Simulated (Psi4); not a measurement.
# PF3 (phosphorus trifluoride) at 4 levels

Aim: a comparison of 4 runs (B2PLYP/pcseg-1, B3LYP/6-31G*, TPSS/6-311G**, M06-2X/pcseg-2) of PF3 (phosphorus trifluoride). 

The results are computed with Psi4 1.11.

13 further runs of the same task are left out: 2 that didn't finish, 11 set aside as unsound or not needed.

**What is known from experiment.**

These values describe the free PF₃ molecule in the gas phase, a pyramidal symmetric top, and all come from reference works. The rotational constant for the axes perpendicular to the symmetry axis (A = B) is 7819.9 MHz, compiled from rotational spectroscopy [5]. Another compilation gives 0.260847 cm⁻¹ [4], which on conversion agrees to about 0.1 MHz.

All four fundamentals appear in two compilations each. The symmetric stretch ν₁ (A₁) is put at 893.2 cm⁻¹ [2] and 892 cm⁻¹ [3], and the symmetric bend ν₂ (A₁) at 486.5 cm⁻¹ [2] and 487 cm⁻¹ [3]. The degenerate stretch ν₃ (E) is put at 858.4 cm⁻¹ [2] and 860 cm⁻¹ [1], and the degenerate bend ν₄ (E) at 345.6 cm⁻¹ [2] and 344 cm⁻¹ [1]. Within each pair the difference is below 2 cm⁻¹. Because these are observed fundamentals, harmonic wavenumbers calculated for the static molecule should lie higher, by roughly 10 cm⁻¹ for the stretches.

The dipole moment is given as 1.03 D [9] and 1.0 D [7]. For the geometry, one work gives a P–F length of 157 pm and an F–P–F angle of 97.7° [6]. Another gives a length of 1.56 Å, from gas electron diffraction or microwave work [8].

The first ionisation energy is 12.30 eV [13]. This matches the vertical energy usually reported for PF₃; the adiabatic energy is lower. The electron affinity is given as −1 eV [13], the negative sign meaning that the anion lies above the neutral molecule and a free electron.

The enthalpy of formation is less settled. The standard value for the gas is given as −958.4 kJ/mol [10], whereas other compilations have about −919 kJ/mol. A value of −944.8 kJ/mol, derived from the reaction of CaF₂ with PCl₃ [12], is 13.6 kJ/mol less negative than the first. An older value for the ideal gas, formed from the elements at 0 K, is −224.0 ± 0.9 kcal/mol [11]. Any comparison must use the same reference form of phosphorus, since red phosphorus lies below white by roughly 18 kJ/mol per mole of atoms.

Three geometric values are doubtful. A P–F length of 1.54 Å [7] is an old value and is short against the usual 1.57 Å. The accompanying F–P–F angle of 104° [7] is also old and is clearly too wide, the usual angle being about 97.8°. An angle of 96.9°, from gas electron diffraction or microwave work [8], is much closer but still slightly low, and later gas-phase work favours the larger angle.

Sources

[1] a printed reference work, on vibrational frequencies and rotational constants of small molecules
[2] a printed reference work, on vibrational frequencies of pyramidal inorganic molecules and ions
[3] a printed reference work, on rotational constants, vibrational frequencies and rotation barriers of molecules
[4] a printed reference work, on rotational constants and geometries of four-atomic molecules
[5] a printed reference work, on rotational energy levels of symmetric rotor molecules
[6] a printed reference work, on bonding and geometry of period 3 fluorides
[7] a printed reference work, on dipole moments and bond data of small molecules
[8] a printed reference work, on shapes of AB3 molecules and bond angles
[9] a printed reference work, on dielectric and dipole properties of inorganic substances
[10] a printed reference work, on standard thermodynamic properties of inorganic substances
[11] a printed reference work, on enthalpies of formation of small gas molecules
[12] a printed reference work, on thermochemistry and electrode potentials of phosphorus compounds
[13] a printed reference work, on absolute electronegativity and hardness of atoms and ligands

This is context; the session makes no direct comparison.

## Step 1: Starting point

PF3: 4 atoms, total charge 0, spin state singlet. SMILES: `FP(F)F`. The coordinates come from a PBE0-D4/def2-TZVP relaxation.

Bond lengths: F1–P2 1.572 Å, P2–F3 1.572 Å, P2–F4 1.572 Å. Angles: F1–P2–F3 97.6°, F1–P2–F4 97.6°, F3–P2–F4 97.6°.

## Step 2: A single-point energy at B2PLYP/pcseg-1 (density fitting for correlation) (run 1)

Input file f3p.json:

```json
{
 "schema_name": "qcschema_input",
 "schema_version": 1,
 "molecule": {
  "schema_name": "qcschema_molecule",
  "schema_version": 2,
  "symbols": ["F", "P", "F", "F"],
  "geometry": [1.57678748, -1.25326637, 1.6525655, -0.56219352, 0.59450784, 0.74133956, -2.00670017, -1.31619425, -1.01459396, 0.99210622, 1.97514175, -1.37950007],
  "molecular_charge": 0,
  "molecular_multiplicity": 1,
  "fix_symmetry": "c1",
  "fix_com": true,
  "fix_orientation": true
 },
 "driver": "energy",
 "model": {
  "method": "b2plyp",
  "basis": "pcseg-1"
 },
 "keywords": {
  "puream": true,
  "e_convergence": 1e-09,
  "d_convergence": 1e-08,
  "scf_type": "pk",
  "dft_radial_points": 99,
  "dft_spherical_points": 590,
  "num_frozen_docc": 8
 }
}
```

Started as:

```console
$ psi4 --qcschema f3p.json -n 1 --memory 1600MB
```

stdout:

```text
[...]
  Running in c1 symmetry.
[...]
  Nuclear repulsion =  190.762092295132391
[...]
  Multiplicity = 1
[...]
  Nalpha       = 21
  Nbeta        = 21
[...]
    Number of basis functions: 60
[...]
   @RKS iter   1:  -640.23238973350067   -2.72627e-01   8.24766e-03 ADIIS/DIIS
[...]
   @RKS iter  10:  -640.31315421974114   -3.75167e-12   2.56135e-09 DIIS
[...]
  @RKS Final Energy:  -640.31315421974114
   => Energetics <=
    Nuclear Repulsion Energy =            190.7620922951323905
    One-Electron Energy =               -1268.3267695399611057
    Two-Electron Energy =                 463.4073921790308077
    DFT Exchange-Correlation Energy =     -26.1558691539432289
    Empirical Dispersion Energy =           0.0000000000000000
    VV10 Nonlocal Energy =                  0.0000000000000000
    Total Energy =                       -640.3131542197411363
[...]
 Multipole Moments:
 ------------------------------------------------------------------------------------
     Multipole            Electronic (a.u.)      Nuclear  (a.u.)        Total (a.u.)
 ------------------------------------------------------------------------------------
 L = 1.  Multiply by 2.5417464519 to convert [e a0] to [Debye]
 Dipole X            :          3.0926451           -3.3731610           -0.2805159
 Dipole Y            :         -3.2719659            3.5687478            0.2967819
 Dipole Z            :         -4.0761997            4.4463366            0.3701370
 Magnitude           :                                                    0.5511534
[...]
```

The result, in JSON:

```text
{
 "driver": "energy",
 "model": {
  "method": "b2plyp",
  "basis": "pcseg-1"
 },
 "success": true,
 "return_result": -640.5296023129739,
 "properties": {
  "calcinfo_nbasis": 60,
  "calcinfo_nmo": 60,
  "calcinfo_nalpha": 21,
  "calcinfo_nbeta": 21,
  "calcinfo_natom": 4,
  "nuclear_repulsion_energy": 190.7620922951324,
  "return_energy": -640.5296023129739,
  "scf_one_electron_energy": -1268.326769539961,
  "scf_two_electron_energy": 463.4073921790308,
  "scf_xc_energy": -26.15586915394323,
  "scf_dipole_moment": [-0.280515931946665, 0.29678188045955256, 0.3701369615573098],
  "scf_total_energy": -640.3131542197411,
  "scf_iterations": 10
 }
}
```

It took 4.5 s on 1 thread of Intel Xeon 6975P-C (Granite Rapids), shared host; peak memory 0.58 GiB.

## Step 3: Energy and gradient at B3LYP/6-31G(d) (spherical functions) (run 2)

Input file input.json:

```json
{
 "schema_name": "qcschema_input",
 "schema_version": 1,
 "molecule": {
  "schema_name": "qcschema_molecule",
  "schema_version": 2,
  "symbols": ["F", "P", "F", "F"],
  "geometry": [1.57678748, -1.25326637, 1.6525655, -0.56219352, 0.59450784, 0.74133956, -2.00670017, -1.31619425, -1.01459396, 0.99210622, 1.97514175, -1.37950007],
  "molecular_charge": 0,
  "molecular_multiplicity": 1,
  "fix_symmetry": "c1"
 },
 "driver": "gradient",
 "model": {
  "method": "b3lyp",
  "basis": "6-31G*"
 },
 "keywords": {
  "puream": true,
  "e_convergence": 1e-09,
  "d_convergence": 1e-08,
  "scf_type": "pk",
  "dft_radial_points": 99,
  "dft_spherical_points": 590,
  "scf_properties": ["MULLIKEN_CHARGES", "LOWDIN_CHARGES", "QUADRUPOLE"]
 }
}
```

Started as:

```console
$ psi4 --qcschema input.json -n 1 --memory 1600MB
```

stdout:

```text
[...]
  Running in c1 symmetry.
[...]
  Nuclear repulsion =  190.762092295132391
[...]
  Multiplicity = 1
[...]
  Nalpha       = 21
  Nbeta        = 21
[...]
    Number of basis functions: 60
[...]
   @RKS iter   1:  -640.86737361442420   -1.93729e-01   8.65169e-03 ADIIS/DIIS
[...]
   @RKS iter  10:  -640.94942547777475   -3.41061e-13   6.79385e-10 DIIS
[...]
    Orbital Energies [Eh]
    ---------------------
    Doubly Occupied:
       1A    -77.240525     2A    -24.724076     3A    -24.724022
       4A    -24.724006     5A     -6.700629     6A     -4.864015
       7A     -4.864014     8A     -4.856724     9A     -1.272493
      10A     -1.219345    11A     -1.219322    12A     -0.666698
      13A     -0.552800    14A     -0.552792    15A     -0.519184
      16A     -0.476893    17A     -0.476886    18A     -0.438878
      19A     -0.438866    20A     -0.424191    21A     -0.317075
[...]
  @RKS Final Energy:  -640.94942547777475
   => Energetics <=
    Nuclear Repulsion Energy =            190.7620922951323905
    One-Electron Energy =               -1269.2743816988745493
    Two-Electron Energy =                 481.7835413824378747
    DFT Exchange-Correlation Energy =     -44.2206774564704475
    Empirical Dispersion Energy =           0.0000000000000000
    VV10 Nonlocal Energy =                  0.0000000000000000
    Total Energy =                       -640.9494254777747528
[...]
  -Total Gradient:
     Atom            X                  Y                   Z
    ------   -----------------  -----------------  -----------------
       1       -0.013769468407     0.011792180134    -0.006599975988
       2        0.013682976332    -0.014415396906    -0.017977718955
       3        0.009977579486     0.012207949409     0.011037838060
       4       -0.009911594893    -0.009628801121     0.013545410592
[...]
```

The result, in JSON:

```text
{
 "driver": "gradient",
 "model": {
  "method": "b3lyp",
  "basis": "6-31G*"
 },
 "success": true,
 "return_result": [-0.013769468406645419, 0.011792180133725405, -0.006599975987784584, 0.0136829763322453, -0.014415396905880479, -0.01797771895512612, 0.009977579485931184, 0.012207949409382163, 0.011037838059651361, -0.009911594893220577, -0.009628801121327094, 0.013545410592034596],
 "properties": {
  "calcinfo_nbasis": 60,
  "calcinfo_nmo": 60,
  "calcinfo_nalpha": 21,
  "calcinfo_nbeta": 21,
  "calcinfo_natom": 4,
  "nuclear_repulsion_energy": 190.7620922951324,
  "return_energy": -640.9494254777748,
  "return_gradient": [-0.013769468406645419, 0.011792180133725405, -0.006599975987784584, 0.0136829763322453, -0.014415396905880479, -0.01797771895512612, 0.009977579485931184, 0.012207949409382163, 0.011037838059651361, -0.009911594893220577, -0.009628801121327094, 0.013545410592034596],
  "scf_one_electron_energy": -1269.2743816988745,
  "scf_two_electron_energy": 481.7835413824379,
  "scf_xc_energy": -44.22067745647045,
  "scf_dipole_moment": [-0.1945362911768408, 0.20584913974576968, 0.2567286714639735],
  "scf_total_energy": -640.9494254777748,
  "scf_total_gradient": [-0.013769468406645419, 0.011792180133725405, -0.006599975987784584, 0.0136829763322453, -0.014415396905880479, -0.01797771895512612, 0.009977579485931184, 0.012207949409382163, 0.011037838059651361, -0.009911594893220577, -0.009628801121327094, 0.013545410592034596],
  "scf_iterations": 10
 }
}
```

It took 6.3 s on 1 thread of Intel Xeon 6975P-C (Granite Rapids), shared host; peak memory 0.58 GiB.

Run 3 isn't shown in full; the table further down has it.

## Step 4: Energy and gradient at M06-2X/pcseg-2 (run 4)

Input file f3p.xyz:

```xyz
4
F3P
F      0.834400    -0.663200     0.874500
P     -0.297500     0.314600     0.392300
F     -1.061900    -0.696500    -0.536900
F      0.525000     1.045200    -0.730000
```

Input file job.py:

```python
import psi4

psi4.set_memory(1600000000)
psi4.set_num_threads(1)
psi4.set_output_file('f3p.out', False)

with open('f3p.xyz') as f:
    atoms = ''.join(f.readlines()[2:])
molecule = psi4.geometry('0 1\n' + atoms + 'symmetry c1\nno_reorient\nno_com')

psi4.set_options(dict(puream=True, e_convergence=1e-09, d_convergence=1e-08, scf_type='pk', dft_radial_points=99, dft_spherical_points=590))

e, wfn = psi4.gradient("m06-2x/pcseg-2", molecule=molecule, return_wfn=True)
psi4.oeprop(wfn, "QUADRUPOLE", "WIBERG_LOWDIN_INDICES", "LOWDIN_CHARGES", title="M06-2X")
print('gradient / Eh bohr^-1')
print(e.np.round(6))
print(f'energy = {wfn.energy():.10f} Eh')
```

Started as:

```console
$ python job.py
```

f3p.out:

```text
[...]
  Running in c1 symmetry.
[...]
  Nuclear repulsion =  190.762092500676346
[...]
  Multiplicity = 1
[...]
  Nalpha       = 21
  Nbeta        = 21
[...]
    Number of basis functions: 124
[...]
   @RKS iter   1:  -640.95974209419194   -3.27645e-01   3.83869e-03 DIIS/ADIIS
[...]
   @RKS iter  10:  -641.02471952830138   -9.89075e-12   5.02214e-09 DIIS
[...]
    Orbital Energies [Eh]
    ---------------------
    Doubly Occupied:
       1A    -78.175094     2A    -25.282599     3A    -25.282579
       4A    -25.282554     5A     -6.992236     6A     -5.109073
       7A     -5.109073     8A     -5.104927     9A     -1.432458
      10A     -1.379823    11A     -1.379805    12A     -0.779386
      13A     -0.664279    14A     -0.664273    15A     -0.637815
      16A     -0.596735    17A     -0.596730    18A     -0.555329
      19A     -0.555320    20A     -0.541260    21A     -0.389380
[...]
  @RKS Final Energy:  -641.02471952830138
   => Energetics <=
    Nuclear Repulsion Energy =            190.7620925006763457
    One-Electron Energy =               -1269.1368583666662744
    Two-Electron Energy =                 463.4336894171702284
    DFT Exchange-Correlation Energy =     -26.0836430794815897
    Empirical Dispersion Energy =           0.0000000000000000
    VV10 Nonlocal Energy =                  0.0000000000000000
    Total Energy =                       -641.0247195283013752
[...]
  -Total Gradient:
     Atom            X                  Y                   Z
    ------   -----------------  -----------------  -----------------
       1        0.002385336411    -0.001935750007     0.002277065617
       2       -0.001007748500     0.001097758905     0.001381226257
       3       -0.002851087021    -0.002081695653    -0.001591994118
       4        0.001468562046     0.002643991755    -0.002072369425
[...]
```

On the terminal:

```text
gradient / Eh bohr^-1
[[ 0.002385 -0.001936  0.002277]
 [-0.001008  0.001098  0.001381]
 [-0.002851 -0.002082 -0.001592]
 [ 0.001469  0.002644 -0.002072]]
energy = -641.0247195283 Eh
```

Wall time 28 s (1 thread of Intel Xeon 6975P-C (Granite Rapids), shared host); peak memory 0.8 GiB.

## Step 5: All runs side by side

```
run                                             level      task  fitting correlation  energy (Eh)  HOMO energy (eV)  LUMO energy (eV)  HOMO–LUMO gap (eV)  wall time
  1  B2PLYP/pcseg-1 (density fitting for correlation)    energy      density fitting  -640.529602            -10.64              1.23               11.87      4.5 s
  2                B3LYP/6-31G* (spherical functions)  gradient                    –  -640.949425             -8.63              0.15                8.78      6.3 s
  3                                     TPSS/6-311G**  gradient                    –  -641.091640             -7.88             -0.94                6.94       13 s
  4                                    M06-2X/pcseg-2  gradient                    –  -641.024720            -10.60              0.62               11.21       28 s
```

## Step 6: Results

| quantity | value |
| --- | --- |
| run 4: total energy | -641.02472 Eh |
| run 4: dipole moment | 1.25 D |
| run 4: HOMO energy | -10.60 eV |
| run 4: LUMO energy | 0.62 eV |
| run 4: HOMO–LUMO gap | 11.21 eV |
| run 4: largest force on an atom | 0.199 eV/Å |

What this shows: Over runs 2, 3, 4 the dipole moment (its size) runs from 0.97 D (B3LYP/6-31G*) to 1.25 D (M06-2X/pcseg-2). The two ends differ in method and basis. The HOMO–LUMO gap runs from 6.94 eV (TPSS/6-311G**) to 11.87 eV (B2PLYP/pcseg-1). A double hybrid's value is that of its SCF part. Totals of different functionals can't be ranked against each other. All runs together took 52 s, the longest 28 s.
